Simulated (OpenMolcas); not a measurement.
# A workflow on Li2 (lithium dimer)

We compute a series of 9 runs (HF/6-31G, CASSCF(2,8)/6-31G, CASPT2(2,8)/6-31G, CASPT2[IPEA 0](2,8)/6-31G, SC-NEVPT2(2,8)/6-31G, PC-NEVPT2(2,8)/6-31G, MC-PDFT[tPBE](2,8)/6-31G, MRCI(2,8)/6-31G, and more) of Li2 (lithium dimer). 

The results are computed with OpenMolcas 26.06.

**What is known from experiment.**

Li₂ (dilithium), free molecule: measured properties

In its X ¹Σg⁺ ground state, gas-phase Li₂ is held together by a single long, weak σ bond formed mainly from the two 2s electrons, and the values that follow, all from reference works, describe that bond and the response of its electrons.

The equilibrium bond length is given as 2.673 Å [10], 2.672 Å [7] and 2.67 Å [9], from spectroscopy. The rotational constant Bₑ is 0.6726 cm⁻¹ [10] or 0.672 cm⁻¹ [9], and a further work gives B as 0.67 cm⁻¹ [11]. Taken with the bond length, these constants correspond to ⁷Li₂; for ⁶Li₂ the same bond length would give a Bₑ about 17% larger.

The harmonic stretching wavenumber is 351.4 cm⁻¹ [9] or, rounded, 351 cm⁻¹ [8]. The 351.3 cm⁻¹ given for the Li–Li stretch [7] is also the harmonic constant, not the observed fundamental, and matches these. The harmonic constant is the one to set beside a calculated harmonic frequency, with the mass of ⁷Li used for both atoms.

The weakness of the bond shows in its dissociation energy. Spectroscopic data give D₀, counted from the ground vibrational level, as 8342 cm⁻¹ [5], or about 100 kJ/mol. Another compiled value is 101.0 ± 1.2 kJ/mol [6], and a third, 105 kJ/mol [4], is somewhat above the usual D₀. For comparison with calculation, D₀ is the best defined of the three, but it already includes the zero-point energy: the depth of the potential well, Dₑ, is larger by about 2 kJ/mol.

Removing one electron from the dimer takes 5.1127 ± 0.0003 eV [2], in agreement with a compiled 5.11 eV [1]. A lower figure of 4.96 eV [3] is an old value, about 0.15 eV below the other two, and is not a sound reference.

The diffuse bonding electrons also make the molecule highly polarizable. The average static dipole polarizability is 34 × 10⁻²⁴ cm³ [12], an older value, to be compared with one third of the trace of the calculated tensor.

Sources

[1] a printed reference work, on ionic radii, ionisation potentials and electron affinities
[2] a printed reference work, on gas-phase ionization energies and ion heats of formation
[3] a printed reference work, on Hartree-Fock wave functions of diatomic molecules
[4] a printed reference work, on bond dissociation and ionization energies of small molecules
[5] a printed reference work, on spectroscopic constants of ground-state diatomic molecules
[6] a printed reference work, on dissociation energies of small intermetallic molecules
[7] a printed reference work, on molecular spectroscopy data for small molecules
[8] a printed reference work, on vibrational spectra of diatomic molecules
[9] a printed reference work, on molecular orbitals and spectroscopic parameters of dimers
[10] a printed reference work, on spectroscopic constants of diatomic molecules
[11] a printed reference work, on rotational energy levels and spectroscopy of linear molecules
[12] a printed reference work, on average electric dipole polarizabilities of molecules

The runs below aren't set against these values.

### 1 The system as given

Li2: 2 atoms, total charge 0, spin state singlet. As SMILES, `[Li][Li]`. The Li1–Li2 distance was set to 5.346 Å, away from the relaxed value.

### 2 The energy at HF/6-31G (run 1)

The input, step1.inp:

```
&GATEWAY
  BASLIB = $CurrDir
  COORD
  2
  angstrom
  Li       0.000000       0.000000      -2.672900
  Li       0.000000       0.000000       2.672900
  BASIS = 6-31G
  GROUP = NoSym

&SEWARD

&SCF
  PRORBITALS = 1 1
```

The basis set 6-31G is read from a file made from the Basis Set Exchange's data (not shown).

Command:

```sh
export MOLCAS_MEM=1860
pymolcas step1.inp > step1.log
```

The program printed, cut to the lines that bear on the results:

```text
--- Start Module: gateway ---
[...]
--- Stop Module: gateway /rc=_RC_ALL_IS_WELL_ ---
--- Start Module: seward ---
[...]
      Basis functions           18
--- Stop Module: seward /rc=_RC_ALL_IS_WELL_ ---
--- Start Module: scf ---
[...]
       Convergence after   7 Iterations
[...]
::    Total SCF energy                                -14.8182535789
[...]
      Total spin, S                                     0.0000000000
[...]
      Total electronic charge=    6.000000
      Total            charge=   -0.000000
[...]
      Dipole Moment (debye):
      Origin of the operator (angstrom)=    0.0000    0.0000    0.0000
                   X= -3.4161E-15               Y= -4.2942E-16               Z=  5.0092E-14           Total=  5.0210E-14
      Quadrupole Moment (debye*angstrom):
[...]
--- Stop Module: scf /rc=_RC_ALL_IS_WELL_ ---
[...]
```

Run time: 1.4 s. Hardware: 1 thread of Arm Neoverse V2, shared host; peak memory 0.36 GiB.

### 3 A single-point energy at CASSCF(2,8)/6-31G (run 2)

The input, step2.input:

```
* Li2 CASSCF
&GATEWAY
BasLib=$CurrDir
Coord
2
angstrom
Li       0.000000       0.000000      -2.672900
Li       0.000000       0.000000       2.672900
Basis=6-31G
Group=NoSym
&SEWARD
&RASSCF
FileOrb=$CurrDir/step1.ScfOrb
Spin=1
Nactel=2 0 0
Inactive=2
Ras2=8
OrbListing=Nothing
```

The basis set 6-31G is read from a file made from the Basis Set Exchange's data (not shown).

Command:

```sh
export MOLCAS_MEM=1860
pymolcas step2.input > step2.log
```

The program printed, cut to the lines that bear on the results:

```text
--- Start Module: gateway ---
[...]
--- Stop Module: gateway /rc=_RC_ALL_IS_WELL_ ---
--- Start Module: seward ---
[...]
      Basis functions           18
--- Stop Module: seward /rc=_RC_ALL_IS_WELL_ ---
--- Start Module: rasscf ---
[...]
      Number of active orbitals                  8
[...]
      Spin quantum number                      0.0
[...]
      Active orbitals                            8
[...]
      Number of CSFs                            36
[...]
      Number of root(s) required                 1
[...]
      Convergence after 27 iterations
[...]
      printout of CI-coefficients larger than  0.05 for root  1
      energy=     -14.865372
      conf/sym  11111111     Coeff  Weight
             1  20000000  -0.82324 0.67773
             3  02000000   0.55935 0.31287
             6  00200000   0.07049 0.00497
      Natural orbitals and occupation numbers for root  1
      sym 1:   1.355452   0.625742   0.009938   0.004242   0.004242   0.000071   0.000071   0.000242
      ************************************************************************************************************************
      *                                                    Final results                                                     *
[...]
::    RASSCF root number  1 Total energy:    -14.86537157
[...]
      Total electronic charge=    6.000000
      Total            charge=   -0.000000
[...]
      Dipole Moment (debye):
      Origin of the operator (angstrom)=    0.0000    0.0000    0.0000
                   X=  5.0982E-09               Y=  1.4839E-09               Z= -5.1833E-12           Total=  5.3098E-09
      Quadrupole Moment (debye*angstrom):
[...]
--- Stop Module: rasscf /rc=_RC_ALL_IS_WELL_ ---
[...]
```

Wall time 1.8 s (1 thread of Arm Neoverse V2, shared host); peak memory 0.37 GiB.

Runs 3 to 8 aren't shown in full; the table further down has their settings and results.

### 4 The energy at MRACPF(2,8)/6-31G (run 9)

The input, step9.inp:

```
&GATEWAY
BasLib = $CurrDir
Coord
2
angstrom
Li       0.000000       0.000000      -2.672900
Li       0.000000       0.000000       2.672900
Basis = 6-31G
Group = NoSym
&SEWARD
&RASSCF
FileOrb = $CurrDir/step2.RasOrb
Spin = 1
Nactel = 2 0 0
Inactive = 2
Ras2 = 8
OrbListing = Nothing
&MOTRA
LumOrb
Frozen = 0
&GUGA
Electrons = 6
Spin = 1
Inactive = 2
Active = 8
CIAll = 1
&MRCI
ACPF
```

The basis set 6-31G is read from a file made from the Basis Set Exchange's data (not shown).

Command:

```sh
export MOLCAS_MEM=1860
pymolcas step9.inp > step9.log
```

The program printed, cut to the lines that bear on the results:

```text
--- Start Module: gateway ---
[...]
--- Stop Module: gateway /rc=_RC_ALL_IS_WELL_ ---
[...]
      Basis functions           18
[...]
      Number of active orbitals                  8
[...]
      Spin quantum number                      0.0
[...]
      Active orbitals                            8
[...]
      Number of CSFs                            36
[...]
      Number of root(s) required                 1
[...]
      Convergence after  4 iterations
[...]
      printout of CI-coefficients larger than  0.05 for root  1
      energy=     -14.865372
      conf/sym  11111111     Coeff  Weight
             1  20000000  -0.82323 0.67771
             3  02000000   0.55936 0.31288
             6  00200000   0.07051 0.00497
      Natural orbitals and occupation numbers for root  1
      sym 1:   1.355422   0.625767   0.009944   0.004241   0.004241   0.000071   0.000071   0.000242
      ************************************************************************************************************************
      *                                                    Final results                                                     *
[...]
::    RASSCF root number  1 Total energy:    -14.86537161
[...]
      Dipole Moment (debye):
      Origin of the operator (angstrom)=    0.0000    0.0000    0.0000
                   X=  2.7541E-10               Y=  1.0439E-10               Z= -9.9071E-14           Total=  2.9453E-10
      Quadrupole Moment (debye*angstrom):
[...]
      *** WARNING: Default frozen orbitals is overwritten by user input.
      *** Default values:   2
[...]
--- Start Module: guga ---
[...]
--- Stop Module: guga /rc=_RC_ALL_IS_WELL_ ---
--- Start Module: mrci ---
[...]
       USE THE DEFAULT ACPF G-VALUE GFAC=  0.33333333333333331
[...]
    MR ACPF CALCULATION.
[...]
            REFERENCE CI ENERGY:   -14.86537161
[...]
        ACPF CORRELATION ENERGY:    -0.00066034
                    ACPF ENERGY:   -14.86603194
[...]
      Total electronic charge=    6.000000
      Total            charge=    0.000000
[...]
  ACPF State   1     Total energy:    -14.86603194
[...]
--- Stop Module: mrci /rc=_RC_ALL_IS_WELL_ ---
[...]
```

Run time: 1.9 s. Hardware: 1 thread of Arm Neoverse V2, shared host; peak memory 0.37 GiB.

### 5 Overview of the runs

```tsv
run	level	active rule	inactive	energy (Eh)	dipole moment (D) of the reference	wall time
1	HF/6-31G	–	–	-14.818254	0.00	1.4 s
2	CASSCF(2,8)/6-31G	full valence	2	-14.865372	0.00	1.8 s
3	CASPT2(2,8)/6-31G	full valence	2	-14.865962	0.00	1.7 s
4	CASPT2[IPEA 0](2,8)/6-31G	full valence	2	-14.865976	0.00	1.7 s
5	SC-NEVPT2(2,8)/6-31G	full valence	2	-14.865983	0.00	2.3 s
6	PC-NEVPT2(2,8)/6-31G	full valence	2	-14.865983	0.00	2.3 s
7	MC-PDFT[tPBE](2,8)/6-31G	full valence	2	-14.923590	0.00	1.7 s
8	MRCI(2,8)/6-31G	full valence	2	-14.866032	0.00	1.9 s
9	MRACPF(2,8)/6-31G	full valence	2	-14.866032	0.00	1.9 s
```

### 6 What came out

| quantity | value |
| --- | --- |
| run 9, MRACPF(2,8)/6-31G: total energy | -14.86603 Eh |
| run 9, MRACPF(2,8)/6-31G: dipole moment (CASSCF density) | 0.00 D |

What this shows: Below the HF energy at the same shape and in the same basis (6-31G): CASSCF(2,8) -47.1 mEh; CASPT2(2,8) -47.7 mEh; CASPT2[IPEA 0](2,8) -47.7 mEh; SC-NEVPT2(2,8) -47.7 mEh; PC-NEVPT2(2,8) -47.7 mEh; MRCI(2,8) -47.8 mEh. Active-space methods hold only the correlation inside their space unless a perturbation or CI step follows. All runs together took 17 s, the longest 2.3 s.
